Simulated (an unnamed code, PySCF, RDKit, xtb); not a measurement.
# LiF: from the formula to a structure, part 2 of 2

Only the formula LiF is given. Aim: find the structure of lowest free energy at 298.15 K, then its properties.

xtb, the unnamed code and PySCF; isolated molecules. Earlier steps stand in the parts before.

**15. The cation at the same geometry (PBE0/def2-TZVPD)**

input.yaml

```yaml
crystal:
  periodic: [false, false, false]
  atoms:
    - {symbol: F, position_ang: [0.000000, 0.000000, -0.780849]}
    - {symbol: Li, position_ang: [0.000000, 0.000000, 0.780849]}
basis:
  gaussian: {orbitals: def2-TZVPD}
hamiltonian: {xc: pbe0}
total_charge: 1
magnetization: {spin_polarized: true, initial_magnetization: 1}
```

On the command line:

```console
$ dft run input.yaml --threads 1 --pin off --max-ram 2610MiB --events-out events.jsonl --progress --plain --runs-dir runs
```

The log of the run:

```text
Warning: RAYON_NUM_THREADS=1 ignored (pool sized by the plan → 1); use --threads N
Functional definition: PBE0
  name "PBE0"
  parameter a = 0.25
  parameter kappa = 0.804
  parameter beta = 0.06672455060314922
  exchange = (1 - a)*pbe_x(kappa = kappa, mu = beta*pi^2/3) + a*exact_x
  correlation = pbe_c(beta = beta)
362 factors; their error is unknown
mean field evaluation 1: about -2903.5343 eV, gradient 5.0e1 eV
mean field evaluation 2: about -2903.1778 eV, gradient 5.0e1 eV
mean field evaluation 4: about -2909.7074 eV, gradient 1.4e-1 eV
mean field evaluation 8: about -2909.7157 eV, gradient 9.5e-2 eV
mean field evaluation 16: about -2909.7157 eV, gradient 3.0e-5 eV
mean field -2909.71568228 eV, -106.9300790475 hartree, gradient 2.0e-5 eV, S^2 0.751690; 1 other end points of the search recorded, 0 dependent functions left out
reference -2909.71569616 eV, -106.9300795577 hartree; 6, 5 occupied and 51, 52 virtual orbitals, 362 factors
Total energy: -2909.71569616 eV, -106.9300795577 hartree
```

Run time: 4.5 s. Hardware: 1 thread of AMD EPYC (Zen 3), shared host.

Difference from the parent: 11.49 eV.

**16. The anion at the same geometry (PBE0/def2-TZVPD)**

Edit input.yaml of step 15 so:

```diff
@@ -7,4 +7,5 @@
   gaussian: {orbitals: def2-TZVPD}
-hamiltonian: {xc: pbe0}
-total_charge: 1
+hamiltonian: {xc: {name: PBE0}}
+scf: {lower_state_search: off}
+total_charge: -1
 magnetization: {spin_polarized: true, initial_magnetization: 1}
```

On the command line:

```console
$ dft run input.yaml --threads 1 --pin off --max-ram 2610MiB --events-out events.jsonl --progress --plain --runs-dir runs
```

The log of the run (excerpt; [...] marks lines left out):

```text
Warning: RAYON_NUM_THREADS=1 ignored (pool sized by the plan → 1); use --threads N
Functional definition: PBE0
  name "PBE0"
[...]
362 factors; their error is unknown
[...]
mean field -2921.50980201 eV, -107.3635049533 hartree, gradient 2.0e-6 eV, S^2 0.750070; 0 other end points of the search recorded, 0 dependent functions left out
reference -2921.50983337 eV, -107.3635061058 hartree; 7, 6 occupied and 50, 51 virtual orbitals, 362 factors
Total energy: -2921.50983337 eV, -107.3635061058 hartree
Checks for a lower state left out: stability, starts, cluster_reference, orbital_swaps, neighbouring_geometries, increment
```

Run time: 1.8 s. Hardware: 1 thread of AMD EPYC (Zen 3), shared host.

Parent less the species with the added electron: 0.31 eV.

**17. The triplet at the same geometry (PBE0/def2-TZVPD)**

input.yaml

```yaml
basis:
  gaussian:
    orbitals: def2-TZVPD
crystal:
  periodic: [false, false, false]
  atoms:
    - symbol: F
      position_ang: [0.000000, 0.000000, -0.780849]
    - symbol: Li
      position_ang: [0.000000, 0.000000, 0.780849]
magnetization:
  spin_polarized: true
  initial_magnetization: 2
hamiltonian:
  xc: {name: PBE0}
```

On the command line:

```console
$ dft run input.yaml --threads 1 --pin off --max-ram 2610MiB --events-out events.jsonl --progress --plain --runs-dir runs
```

The log of the run:

```text
Warning: RAYON_NUM_THREADS=1 ignored (pool sized by the plan → 1); use --threads N
Functional definition: PBE0
  name "PBE0"
  parameter a = 0.25
  parameter kappa = 0.804
  parameter beta = 0.06672455060314922
  exchange = (1 - a)*pbe_x(kappa = kappa, mu = beta*pi^2/3) + a*exact_x
  correlation = pbe_c(beta = beta)
362 factors; their error is unknown
mean field evaluation 1: about -2914.6527 eV, gradient 7.3e0 eV
mean field evaluation 2: about -2914.7909 eV, gradient 1.3e0 eV
mean field evaluation 4: about -2914.7983 eV, gradient 2.2e-1 eV
mean field evaluation 8: about -2914.8066 eV, gradient 6.2e-4 eV
mean field evaluation 16: about -2914.6664 eV, gradient 5.4e-1 eV
mean field -2914.80656444 eV, -107.1171655163 hartree, gradient 1.3e-5 eV, S^2 2.001583; 1 other end points of the search recorded, 0 dependent functions left out
reference -2914.80659243 eV, -107.1171665448 hartree; 7, 5 occupied and 50, 52 virtual orbitals, 362 factors
Total energy: -2914.80659243 eV, -107.1171665448 hartree
```

Wall time 3.9 s (1 thread of AMD EPYC (Zen 3), shared host).

It lies 6.40 eV above the singlet.

**18. Stability of the closed-shell solution (PBE0/def2-SVP)**

run.py

```python
from pyscf import gto, dft

mol = gto.Mole()
mol.atom = '''
F      0.000000     0.000000    -0.780849
Li     0.000000     0.000000     0.780849
'''
mol.verbose = 3
mol.max_memory = 1860
mol.basis = 'def2-svp'
mol.build()

calc0 = dft.RKS(mol)
calc0.xc = 'pbe0'
calc0 = calc0.density_fit(auxbasis='def2-universal-jkfit')
calc0.max_cycle = 100
calc0.grids.level = 3
calc0.kernel()
if not calc0.converged:
    calc0 = calc0.newton().run(calc0.mo_coeff, calc0.mo_occ)

etot = calc0.e_tot
print('Final energy', etot)
mo_i, mo_e, stable_i, stable_e = calc0.stability(internal=True, external=True, return_status=True)
print('stable: internal', stable_i, 'external', stable_e)
```

On the command line:

```console
$ OMP_NUM_THREADS=1 python run.py
```

The log of the run:

```text
converged SCF energy = -107.211598760234
Final energy -107.21159876023383
<class 'pyscf.df.df_jk.DFRKS'> wavefunction is stable in the internal stability analysis
<class 'pyscf.df.df_jk.DFRKS'> wavefunction is stable in the real -> complex stability analysis
<class 'pyscf.df.df_jk.DFRKS'> wavefunction is stable in the RHF/RKS -> UHF/UKS stability analysis
stable: internal True external True
```

**19. What came out**

This closing draws on all 2 parts.

```
                                                     quantity                                                                  value
                                       lowest structure found                                                  [Li][F], singlet, C∞v
                                                       funnel  3 starts, 1 minima at GFN2-xTB, 2 screening runs, 2 relaxed, 1 ranked
harmonic wavenumbers, lowest and highest (B3LYP-D4/def2-TZVP)                                                       926 and 926 cm⁻¹
                          rotational constants, same geometry                                                              1.36 cm⁻¹
                              dipole moment (PBE0/def2-TZVPD)                                                                 6.23 D
                                HOMO energy (PBE0/def2-TZVPD)                                                               -7.94 eV
                                LUMO energy (PBE0/def2-TZVPD)                                                               -1.03 eV
                              HOMO–LUMO gap (PBE0/def2-TZVPD)                                                                6.90 eV
                       lowest excitation (TD-B3LYP/def2-SVPD)                                                    5.43 eV (f = 0.020)
          lowest triplet excitation, same level, Tamm-Dancoff                                                                5.42 eV
                                   vertical ionisation energy                                                               11.49 eV
                                   vertical electron affinity                                                                0.31 eV
                                vertical triplet less singlet                                                               +6.40 eV
```

**Reading.** `[Li][F]` comes out lowest. Measured dipole moment: 6.28 D (a printed reference work, data compilation); the calculated dipole moment, 6.23 D, differs by -0.05 D. 3 values of this kind are on record (6.28 to 6.32736 D); this one was drawn at random. Two atoms have one connectivity; only another electronic state could lie lower.
